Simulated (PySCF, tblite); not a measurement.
# C₄H₈: fragmentation of the cation, part 3 of 4

tblite 0.8.0 and PySCF 2.14.0. Atoms count from 0.

## Step 24: Geometry optimisation with GFN2-xTB

This step treats C2H6+ (doublet).

Job settings and geometry (Å):

```
{"job": {"kind": "relax", "xc": "GFN2-xTB", "basis": "xTB"}, "charge": 1, "multiplicity": 2}
C     -0.238300    -0.149100    -0.642700
C     -1.571800    -0.458600     0.058100
H     -0.466400     0.405000    -1.561800
H      0.245400    -1.058600    -0.971100
H     -1.377800    -1.064100     1.001100
H     -2.252800    -1.042800    -0.574700
H     -2.087200     0.456400     0.376900
H      0.368800     0.398500     0.050000
```

Log:

```text
step      E/eV     max force
  0    -184.39392    2.977
  1    -184.51023    0.586
  2    -184.52519    0.353
  3    -184.53832    0.365
  4    -184.55105    0.484
  5    -184.56326    0.421
  6    -184.57230    0.251
  7    -184.57720    0.196
  8    -184.57925    0.177
  9    -184.58094    0.149
 10    -184.58186    0.081
 11    -184.58235    0.052
 12    -184.58253    0.026
 13    -184.58259    0.022
 14    -184.58264    0.026
 15    -184.58269    0.025
 16    -184.58275    0.021
 17    -184.58279    0.020
 18    -184.58283    0.020
 19    -184.58287    0.026
 20    -184.58293    0.022
 21    -184.58296    0.018
 22    -184.58298    0.011
 23    -184.58300    0.014
 24    -184.58301    0.016
 25    -184.58303    0.010
 26    -184.58304    0.007
```

Relaxation path:

```csv
step,energy from step 0 (eV),largest force (eV/Å)
0,0.0000,2.9767
1,-0.1163,0.5859
2,-0.1313,0.3528
3,-0.1444,0.3650
4,-0.1571,0.4840
5,-0.1693,0.4211
6,-0.1784,0.2510
7,-0.1833,0.1958
8,-0.1853,0.1766
9,-0.1870,0.1492
10,-0.1879,0.0814
11,-0.1884,0.0523
12,-0.1886,0.0265
13,-0.1887,0.0224
14,-0.1887,0.0257
15,-0.1888,0.0253
16,-0.1888,0.0215
17,-0.1889,0.0201
18,-0.1889,0.0197
19,-0.1890,0.0258
20,-0.1890,0.0224
21,-0.1890,0.0178
22,-0.1891,0.0114
23,-0.1891,0.0136
24,-0.1891,0.0163
25,-0.1891,0.0105
26,-0.1891,0.0075
```

Close pairs (by a distance rule), those that changed most:

```csv
bond,before (Å),after (Å),change (Å)
C0–C1,1.538,1.464,-0.074
C0–H3,1.081,1.112,+0.031
C1–H4,1.137,1.112,-0.025
C0–H7,1.072,1.089,+0.017
C0–H2,1.097,1.112,+0.015
C1–H6,1.097,1.112,+0.015
C1–H5,1.098,1.089,-0.009
```

The next job starts from the end point, and lists it.

## Step 25: Harmonic vibrations with GFN2-xTB

Job settings and geometry (Å):

```
{"job": {"kind": "ir", "xc": "GFN2-xTB", "basis": "xTB"}, "charge": 1, "multiplicity": 2}
C     -0.283491    -0.143601    -0.596742
C     -1.561359    -0.484411     0.031007
H     -0.424200     0.365518    -1.575134
H      0.225141    -1.039880    -1.014284
H     -1.420513    -0.991537     1.010647
H     -2.236738    -1.050832    -0.608385
H     -2.073698     0.410427     0.447664
H      0.394595     0.421008     0.041133
```

Log:

```text
mode    cm-1     km/mol
  1     274.6     79.02
  2     458.0      0.06
  3     702.3     70.81
  4     809.6      0.10
  5     824.3     72.94
  6    1104.6      0.01
  7    1172.9      0.04
  8    1177.7    674.71
  9    1252.3     67.85
 10    1277.1      0.01
 11    1355.1     55.01
 12    1419.9      0.00
 13    2684.6      1.02
 14    2702.7    240.35
 15    2794.1    216.01
 16    2813.6      0.42
 17    3033.0      0.03
 18    3047.0     12.39
ZPE 172.881  H(298)-E 185.613  G(298)-E 111.768 kJ/mol  S 247.68 J/(mol K)
```

Which atoms move in the most intense modes:

```csv
cm⁻¹,km/mol,atoms
275,79.0,"H6 20 %, H3 20 %, H4 20 %, H2 20 %"
702,70.8,"H3 23 %, H6 23 %, H2 22 %, H4 22 %"
824,72.9,"H7 23 %, H5 22 %, H2 13 %, H4 13 %"
1178,674.7,"H4 23 %, H2 22 %, H3 22 %, H6 22 %"
1252,67.8,"H7 33 %, H5 33 %"
1355,55.0,"H5 24 %, H7 24 %, H2 10 %, H4 10 %"
2703,240.3,"H3 26 %, H2 26 %, H6 20 %, H4 20 %"
2794,216.0,"H4 26 %, H6 25 %, H2 22 %, H3 21 %"
```

## Step 26: Relaxing the molecule at PBE0-D3(BJ)/def2-SVP

This step treats C₂H₆+ (doublet).

The job, as its differences from that of step 25:

```diff
@@ -1,2 +1,2 @@
-{"job": {"kind": "ir", "xc": "GFN2-xTB", "basis": "xTB"}, "charge": 1, "multiplicity": 2}
+{"job": {"xc": "PBE0", "basis": "def2-SVP", "d3": "d3bj", "grid": 1, "kind": "geom"}, "charge": 1, "multiplicity": 2}
 C     -0.283491    -0.143601    -0.596742
```

Log:

```text
step   0  E = -79.24074338  max force = 0.049176
step   1  E = -79.24868770  max force = 0.012408
step   2  E = -79.24908568  max force = 0.001239
step   3  E = -79.24910525  max force = 0.000433
step   4  E = -79.24910453  max force = 0.000128
optimisation converged
```

Wall time 5.2 s (1 thread of Arm Neoverse V1, shared host).

Relaxation path:

```csv
step,energy from step 0 (eV),largest force component (eV/Å)
0,0.0000,2.5287
1,-0.2162,0.6380
2,-0.2270,0.0637
3,-0.2275,0.0223
4,-0.2275,0.0066
```

Distances of close pairs at the start and the end, largest changes first:

```csv
bond,before (Å),after (Å),change (Å)
C0–H2,1.112,1.146,+0.034
C0–H3,1.112,1.146,+0.034
C1–H6,1.112,1.146,+0.034
C1–H4,1.112,1.146,+0.034
C0–C1,1.464,1.433,-0.031
C0–H7,1.089,1.096,+0.007
C1–H5,1.089,1.096,+0.007
```

The next job starts from the end point, and lists it.

```csv
at the end point,value
point group (found at 0.08 Å tolerance),C2h
"rotational constants (GHz, main isotopes)","80.215, 21.713, 20.311"
⟨S²⟩,0.754
```

## Step 27: Single point (C2H6+ (doublet)): wB97X-D3(BJ)/def2-TZVP

Geometry: PBE0-D3(BJ)/def2-SVP.

Job settings and geometry (Å):

```
{"job": {"kind": "sp", "xc": "wB97X", "basis": "def2-TZVP", "d3": "d3bj", "grid": 2}, "charge": 1, "multiplicity": 2}
C     -0.285558    -0.129622    -0.554144
C     -1.559775    -0.498822    -0.012001
H     -0.363274     0.307648    -1.610454
H      0.236227    -0.996505    -1.092107
H     -1.482395    -0.935496     1.044619
H     -2.255884    -1.065846    -0.640434
H     -2.081701     0.368122     0.525916
H      0.410509     0.437303     0.074405
```

Log:

```text
coarse grid: 5896 points
cycle   1  E = -79.4578433917  dE =  4.135e-01  |g| = 1.767e-01  |ddm| = 1.188e+00
cycle   2  E = -79.4794170320  dE = -2.157e-02  |g| = 8.950e-02  |ddm| = 2.185e-01
cycle   3  E = -79.4829801160  dE = -3.563e-03  |g| = 2.138e-02  |ddm| = 6.407e-02
cycle   4  E = -79.4832768352  dE = -2.967e-04  |g| = 3.522e-03  |ddm| = 2.599e-02
cycle   5  E = -79.4832914993  dE = -1.466e-05  |g| = 1.185e-03  |ddm| = 6.188e-03
cycle   6  E = -79.4832937733  dE = -2.274e-06  |g| = 3.132e-04  |ddm| = 2.070e-03
final grid: 54648 points
cycle   7  E = -79.4762974313  dE = -2.044e-05  |g| = 1.088e-03  |ddm| = 8.330e-03
cycle   8  E = -79.4762979243  dE = -4.930e-07  |g| = 5.633e-04  |ddm| = 9.095e-04
cycle   9  E = -79.4762980655  dE = -1.412e-07  |g| = 1.104e-04  |ddm| = 3.581e-04
cycle  10  E = -79.4762980746  dE = -9.136e-09  |g| = 1.535e-05  |ddm| = 9.736e-05
converged SCF energy = -79.4762980746
```

It took 2.4 s on 1 thread of Arm Neoverse V1, shared host.

## Step 28: Relaxing the molecule with GFN2-xTB

This step treats C3H3+, `C#C[CH2+]`.

Job settings and geometry (Å):

```
{"job": {"kind": "relax", "xc": "GFN2-xTB", "basis": "xTB"}, "charge": 1, "multiplicity": 1}
C      2.034100     0.408700     0.355100
C      0.651800     0.598000     0.411800
C     -0.167100    -0.453700     0.022000
H      2.450800    -0.503100    -0.037800
H      2.710400     1.196600     0.686300
H      0.279500    -1.367800    -0.362000
```

Log:

```text
step      E/eV     max force
  0    -195.53149    7.089
  1    -196.18335    3.963
  2    -196.44629    2.200
  3    -196.80188    2.354
  4    -197.27174    3.100
  5    -197.55845    2.245
  6    -197.73996    1.946
  7    -197.95874    3.151
  8    -198.24067    3.360
  9    -198.44593    1.999
 10    -198.63672    1.586
 11    -198.80367    1.949
 12    -198.87280    2.234
 13    -198.98127    0.977
 14    -199.04363    0.608
 15    -199.07689    0.613
 16    -199.08920    0.312
 17    -199.09427    0.338
 18    -199.10162    0.585
 19    -199.10556    0.405
 20    -199.11133    0.252
 21    -199.11520    0.180
 22    -199.11654    0.110
 23    -199.11719    0.100
 24    -199.11780    0.078
 25    -199.11837    0.059
 26    -199.11858    0.023
 27    -199.11861    0.017
 28    -199.11862    0.006
```

Relaxation path:

```csv
step,energy from step 0 (eV),largest force (eV/Å)
0,0.0000,7.0894
1,-0.6519,3.9631
2,-0.9148,2.1997
3,-1.2704,2.3544
4,-1.7403,3.0997
5,-2.0270,2.2452
6,-2.2085,1.9459
7,-2.4273,3.1508
8,-2.7092,3.3602
9,-2.9144,1.9994
10,-3.1052,1.5865
11,-3.2722,1.9487
12,-3.3413,2.2344
13,-3.4498,0.9769
14,-3.5121,0.6077
15,-3.5454,0.6125
16,-3.5577,0.3120
17,-3.5628,0.3382
18,-3.5701,0.5848
19,-3.5741,0.4047
20,-3.5798,0.2522
21,-3.5837,0.1805
22,-3.5850,0.1101
23,-3.5857,0.0997
24,-3.5863,0.0777
25,-3.5869,0.0587
26,-3.5871,0.0226
27,-3.5871,0.0166
28,-3.5871,0.0057
```

Distances of close pairs at the start and the end, largest changes first:

```csv
bond,before (Å),after (Å),change (Å)
C1–C2,1.389,1.231,-0.158
C0–C1,1.396,1.336,-0.061
C2–H5,1.087,1.066,-0.021
C0–H3,1.077,1.090,+0.013
C0–H4,1.090,1.090,+0.000
```

The final coordinates are the input of the step that follows.

## Step 29: Harmonic vibrations with GFN2-xTB

Job settings and geometry (Å):

```
{"job": {"kind": "ir", "xc": "GFN2-xTB", "basis": "xTB"}, "charge": 1, "multiplicity": 1}
C      2.269042     0.452409     0.356426
C      1.091337    -0.138265     0.136161
C      0.006553    -0.682315    -0.068826
H      3.202267    -0.038594     0.080421
H      2.323376     1.438564     0.817539
H     -0.933083    -1.153236    -0.246344
```

Log:

```text
mode    cm-1     km/mol
  1     320.1     32.89
  2     321.8      6.05
  3     623.5     97.85
  4     708.0     13.08
  5     902.0      2.10
  6     926.9     24.68
  7    1148.2     29.78
  8    1306.7     29.92
  9    2100.0    156.01
 10    2968.6    124.95
 11    2988.1    102.43
 12    3204.5    236.44
ZPE 104.783  H(298)-E 117.798  G(298)-E 43.855 kJ/mol  S 248.00 J/(mol K)
```

The strongest bands and the atoms that carry them (share of the mass-weighted mode):

```csv
cm⁻¹,km/mol,atoms
320,32.9,"C1 60 %, H5 16 %"
624,97.8,"H5 82 %, C2 13 %"
1148,29.8,"H3 28 %, H4 28 %, C2 21 %, C0 17 %"
1307,29.9,"C0 44 %, H4 21 %, H3 21 %, C2 11 %"
2100,156.0,"C1 64 %, C2 25 %"
2969,125.0,"H3 49 %, H4 46 %"
2988,102.4,"H4 46 %, H3 44 %, C0 10 %"
3204,236.4,"H5 87 %, C2 13 %"
```

## Step 30: Relaxing the molecule at PBE0-D3(BJ)/def2-SVP

This step treats C₃H₃+, `C#C[CH2+]`.

The job, as its differences from that of step 29:

```diff
@@ -1,2 +1,2 @@
-{"job": {"kind": "ir", "xc": "GFN2-xTB", "basis": "xTB"}, "charge": 1, "multiplicity": 1}
+{"job": {"xc": "PBE0", "basis": "def2-SVP", "d3": "d3bj", "grid": 1, "kind": "geom"}, "charge": 1, "multiplicity": 1}
 C      2.269042     0.452409     0.356426
```

Log:

```text
step   0  E = -115.44967192  max force = 0.014616
step   1  E = -115.45035613  max force = 0.003510
step   2  E = -115.45036768  max force = 0.000102
optimisation converged
```

Wall time 2.1 s (1 thread of Arm Neoverse V1, shared host).

Along the way:

```csv
step,energy from step 0 (eV),largest force component (eV/Å)
0,0.0000,0.7516
1,-0.0186,0.1805
2,-0.0189,0.0052
```

Distances of close pairs at the start and the end, largest changes first:

```csv
bond,before (Å),after (Å),change (Å)
C2–H5,1.066,1.087,+0.021
C0–C1,1.336,1.348,+0.012
C0–H4,1.090,1.102,+0.012
C0–H3,1.090,1.102,+0.011
C1–C2,1.231,1.235,+0.005
```

The next job starts from the end point, and lists it.

```csv
at the end point,value
point group (found at 0.08 Å tolerance),C2v
"rotational constants (GHz, main isotopes)","279.2, 9.591, 9.272"
```

## Step 31: Single point (C3H3+): wB97X-D3(BJ)/def2-TZVP

Geometry: PBE0-D3(BJ)/def2-SVP.

Job settings and geometry (Å):

```
{"job": {"kind": "sp", "xc": "wB97X", "basis": "def2-TZVP", "d3": "d3bj", "grid": 2}, "charge": 1, "multiplicity": 1}
C      2.275857     0.462873     0.357789
C      1.090779    -0.139749     0.135383
C      0.005400    -0.693071    -0.069265
H      3.218692    -0.032805     0.077200
H      2.320595     1.460025     0.823637
H     -0.950960    -1.178162    -0.249085
```

Log:

```text
coarse grid: 5120 points
cycle   1  E = -115.7390714705  dE =  6.457e-01  |g| = 3.463e-01  |ddm| = 2.027e+00
cycle   2  E = -115.7685891612  dE = -2.952e-02  |g| = 2.341e-01  |ddm| = 4.966e-01
cycle   3  E = -115.7798965635  dE = -1.131e-02  |g| = 6.864e-02  |ddm| = 1.755e-01
cycle   4  E = -115.7809726510  dE = -1.076e-03  |g| = 3.230e-02  |ddm| = 8.573e-02
cycle   5  E = -115.7812453273  dE = -2.727e-04  |g| = 9.339e-03  |ddm| = 3.943e-02
cycle   6  E = -115.7812722180  dE = -2.689e-05  |g| = 2.171e-03  |ddm| = 1.117e-02
cycle   7  E = -115.7812777763  dE = -5.558e-06  |g| = 8.982e-04  |ddm| = 5.020e-03
final grid: 49744 points
cycle   8  E = -115.7726802123  dE = -1.783e-05  |g| = 1.565e-03  |ddm| = 5.683e-02
cycle   9  E = -115.7726810748  dE = -8.625e-07  |g| = 1.101e-03  |ddm| = 3.083e-03
cycle  10  E = -115.7726813935  dE = -3.187e-07  |g| = 3.092e-04  |ddm| = 7.520e-04
cycle  11  E = -115.7726814961  dE = -1.026e-07  |g| = 2.563e-04  |ddm| = 5.501e-04
cycle  12  E = -115.7726815323  dE = -3.617e-08  |g| = 1.072e-04  |ddm| = 2.886e-04
cycle  13  E = -115.7726815423  dE = -1.006e-08  |g| = 3.565e-05  |ddm| = 1.783e-04
cycle  14  E = -115.7726815434  dE = -1.045e-09  |g| = 4.405e-06  |ddm| = 7.108e-05
converged SCF energy = -115.7726815434
```

Wall time 1.8 s (1 thread of Arm Neoverse V1, shared host).

## Step 32: Geometry optimisation with GFN2-xTB

This step treats C₄H₆+ (doublet), labelled `[CH2][CH+]C=C` (the label fixes atoms and charge, not where charge and spin sit).

Job settings and geometry (Å):

```
{"job": {"kind": "relax", "xc": "GFN2-xTB", "basis": "xTB"}, "charge": 1, "multiplicity": 2}
C      1.924500     0.300100     0.564600
C      0.670900     0.682300     0.174000
C     -0.237100    -0.150600    -0.634200
C     -1.563600    -0.452600     0.060600
H      2.328000    -0.661200     0.277500
H      2.526400     0.950300     1.179300
H      0.298700     1.653700     0.519500
H      0.259300    -1.064200    -0.945500
H     -2.232800    -1.047900    -0.567100
H     -2.097000     0.447900     0.393200
```

Log:

```text
step      E/eV     max force
  0    -298.75456    6.018
  1    -299.60643    3.512
  2    -300.13249    2.665
  3    -300.25226    0.936
  4    -300.27782    0.367
  5    -300.28818    0.294
  6    -300.29444    0.257
  7    -300.30032    0.225
  8    -300.30483    0.199
  9    -300.31090    0.233
 10    -300.31754    0.277
 11    -300.32581    0.286
 12    -300.33633    0.302
 13    -300.34893    0.368
 14    -300.36115    0.442
 15    -300.37601    0.406
 16    -300.39300    0.355
 17    -300.40154    0.256
 18    -300.40744    0.202
 19    -300.41288    0.198
 20    -300.41671    0.182
 21    -300.41932    0.137
 22    -300.42169    0.140
 23    -300.42407    0.125
 24    -300.42566    0.123
 25    -300.42661    0.098
 26    -300.42755    0.090
 27    -300.42888    0.137
 28    -300.43071    0.130
 29    -300.43197    0.098
 30    -300.43260    0.077
 31    -300.43299    0.070
 32    -300.43359    0.082
 33    -300.43463    0.091
 34    -300.43566    0.115
 35    -300.43649    0.114
 36    -300.43724    0.099
 37    -300.43820    0.108
 38    -300.43944    0.102
 39    -300.44051    0.076
 40    -300.44099    0.040
 41    -300.44116    0.030
 42    -300.44129    0.035
 43    -300.44143    0.038
 44    -300.44154    0.028
 45    -300.44161    0.020
 46    -300.44167    0.022
 47    -300.44175    0.030
 48    -300.44185    0.030
 49    -300.44194    0.026
 50    -300.44201    0.026
 51    -300.44210    0.038
 52    -300.44221    0.051
 53    -300.44231    0.041
 54    -300.44236    0.019
 55    -300.44238    0.009
```

Relaxation path: (not every step is listed)

```csv
step,energy from step 0 (eV),largest force (eV/Å)
0,0.0000,6.0176
1,-0.8519,3.5119
2,-1.3779,2.6650
3,-1.4977,0.9365
4,-1.5233,0.3674
5,-1.5336,0.2941
6,-1.5399,0.2566
7,-1.5458,0.2248
8,-1.5503,0.1985
12,-1.5818,0.3024
16,-1.6384,0.3550
20,-1.6621,0.1824
24,-1.6711,0.1226
28,-1.6761,0.1297
32,-1.6790,0.0821
36,-1.6827,0.0990
40,-1.6864,0.0404
44,-1.6870,0.0277
48,-1.6873,0.0302
50,-1.6874,0.0263
51,-1.6875,0.0381
52,-1.6876,0.0507
53,-1.6877,0.0413
54,-1.6878,0.0188
55,-1.6878,0.0094
```

Distances of close pairs at the start and the end, largest changes first:

```csv
bond,before (Å),after (Å),change (Å)
C2–C3,1.528,1.358,-0.169
C1–C2,1.474,1.423,-0.051
C3–H9,1.098,1.083,-0.016
C3–H8,1.094,1.082,-0.012
C1–H6,1.096,1.087,-0.009
C0–C1,1.368,1.359,-0.009
C0–H5,1.078,1.082,+0.004
C2–H7,1.085,1.087,+0.002
```

The final coordinates are the input of the step that follows.

## Step 33: Infrared spectrum with GFN2-xTB

Job settings and geometry (Å):

```
{"job": {"kind": "ir", "xc": "GFN2-xTB", "basis": "xTB"}, "charge": 1, "multiplicity": 2}
C      1.980088     0.371177     0.452241
C      0.635672     0.548876     0.371246
C     -0.260645    -0.417615    -0.164802
C     -1.604551    -0.238982    -0.248859
H      2.498624    -0.414583    -0.082285
H      2.593520     1.017721     1.066251
H      0.197646     1.474847     0.734781
H      0.176733    -1.344233    -0.527640
H     -2.214836    -0.880428    -0.871142
H     -2.124973     0.541068     0.292040
```

Log:

```text
mode    cm-1     km/mol
  1     142.1      6.42
  2     282.7     30.26
  3     379.5     60.00
  4     450.8      0.03
  5     577.3      0.01
  6     832.7      0.02
  7     892.6      0.01
  8     901.9     64.11
  9     905.9      1.28
 10     922.4     29.43
 11     943.4    163.23
 12    1177.0      0.00
 13    1213.8      1.27
 14    1228.7      0.00
 15    1307.8    112.74
 16    1343.8      0.01
 17    1422.0      0.03
 18    1483.9      5.82
 19    3002.0      0.08
 20    3013.8     28.12
 21    3046.4    190.33
 22    3051.4      0.16
 23    3078.7      1.46
 24    3080.1     56.16
ZPE 207.435  H(298)-E 223.320  G(298)-E 135.404 kJ/mol  S 294.87 J/(mol K)
```

Which atoms move in the most intense modes:

```csv
cm⁻¹,km/mol,atoms
283,30.3,"C1 16 %, C2 16 %, H5 11 %, H8 11 %"
380,60.0,"H5 24 %, H8 23 %, H4 17 %, H9 16 %"
902,64.1,"H7 21 %, H6 20 %, H8 16 %"
922,29.4,"H5 15 %, H4 15 %, H8 15 %, H9 14 %"
943,163.2,"H4 18 %, H9 17 %, H7 17 %, H6 16 %"
1308,112.7,"H9 23 %, H8 22 %, H4 21 %, H5 21 %"
3046,190.3,"H4 24 %, H5 24 %, H9 23 %, H8 22 %"
3080,56.2,"H8 31 %, H9 27 %, H5 15 %, H4 14 %"
```

## Step 34: Optimising the geometry at PBE0-D3(BJ)/def2-SVP

This step treats C₄H₆+ (doublet), labelled `[CH2][CH+]C=C` (the label fixes atoms and charge, not where charge and spin sit).

The job, as its differences from that of step 33:

```diff
@@ -1,2 +1,2 @@
-{"job": {"kind": "ir", "xc": "GFN2-xTB", "basis": "xTB"}, "charge": 1, "multiplicity": 2}
+{"job": {"xc": "PBE0", "basis": "def2-SVP", "d3": "d3bj", "grid": 1, "kind": "geom"}, "charge": 1, "multiplicity": 2}
 C      1.980088     0.371177     0.452241
```

Log:

```text
step   0  E = -155.36061365  max force = 0.036104
step   1  E = -155.36493641  max force = 0.032155
step   2  E = -155.36647097  max force = 0.002720
step   3  E = -155.36656807  max force = 0.001771
step   4  E = -155.36657843  max force = 0.000214
optimisation converged
```

Wall time 15 s (1 thread of Arm Neoverse V1, shared host).

Along the way:

```csv
step,energy from step 0 (eV),largest force component (eV/Å)
0,0.0000,1.8565
1,-0.1176,1.6535
2,-0.1594,0.1399
3,-0.1620,0.0911
4,-0.1623,0.0110
```

Distances of close pairs at the start and the end, largest changes first:

```csv
bond,before (Å),after (Å),change (Å)
C2–C3,1.358,1.388,+0.030
C0–C1,1.359,1.388,+0.029
C1–C2,1.423,1.407,-0.016
C3–H9,1.083,1.095,+0.013
C0–H4,1.083,1.095,+0.013
C3–H8,1.082,1.094,+0.012
C0–H5,1.082,1.094,+0.012
C1–H6,1.087,1.096,+0.009
```

The end geometry stands in the next job.

```csv
at the end point,value
point group (found at 0.08 Å tolerance),C2h
"rotational constants (GHz, main isotopes)","40.702, 4.438, 4.002"
⟨S²⟩,0.780
```

## Step 35: Single point (C4H6+ (doublet), [CH2][CH+]C=C): wB97X-D3(BJ)/def2-TZVP

Geometry: PBE0-D3(BJ)/def2-SVP.

Job settings and geometry (Å):

```
{"job": {"kind": "sp", "xc": "wB97X", "basis": "def2-TZVP", "d3": "d3bj", "grid": 2}, "charge": 1, "multiplicity": 2}
C      1.962814     0.328169     0.578555
C      0.591380     0.510723     0.468000
C     -0.216867    -0.379334    -0.261951
C     -1.588246    -0.196584    -0.372751
H      2.461020    -0.521073     0.098282
H      2.582309     1.027474     1.148375
H      0.125313     1.371715     0.960927
H      0.249181    -1.240367    -0.754839
H     -2.207755    -0.895683    -0.942814
H     -2.086392     0.652695     0.107516
```

Log:

```text
coarse grid: 8064 points
cycle   1  E = -155.7793409499  dE =  6.858e-01  |g| = 2.017e-01  |ddm| = 1.529e+00
cycle   2  E = -155.8093488700  dE = -3.001e-02  |g| = 9.654e-02  |ddm| = 3.212e-01
cycle   3  E = -155.8143593375  dE = -5.010e-03  |g| = 2.026e-02  |ddm| = 8.768e-02
cycle   4  E = -155.8150949942  dE = -7.357e-04  |g| = 7.940e-03  |ddm| = 5.024e-02
cycle   5  E = -155.8152894815  dE = -1.945e-04  |g| = 5.467e-03  |ddm| = 1.441e-02
cycle   6  E = -155.8153522740  dE = -6.279e-05  |g| = 2.250e-03  |ddm| = 7.496e-03
cycle   7  E = -155.8153725347  dE = -2.026e-05  |g| = 5.594e-04  |ddm| = 6.631e-03
cycle   8  E = -155.8153731878  dE = -6.530e-07  |g| = 1.163e-04  |ddm| = 1.433e-03
final grid: 77064 points
cycle   9  E = -155.8019317097  dE = -2.799e-05  |g| = 1.344e-03  |ddm| = 2.107e-02
cycle  10  E = -155.8019325201  dE = -8.103e-07  |g| = 5.907e-04  |ddm| = 1.993e-03
cycle  11  E = -155.8019326896  dE = -1.696e-07  |g| = 1.225e-04  |ddm| = 4.730e-04
cycle  12  E = -155.8019327048  dE = -1.518e-08  |g| = 5.445e-05  |ddm| = 1.892e-04
cycle  13  E = -155.8019327082  dE = -3.337e-09  |g| = 3.019e-05  |ddm| = 5.238e-05
converged SCF energy = -155.8019327082
```

It took 9.2 s on 1 thread of Arm Neoverse V1, shared host; peak memory 0.59 GiB.

[end of part 3 of 4]
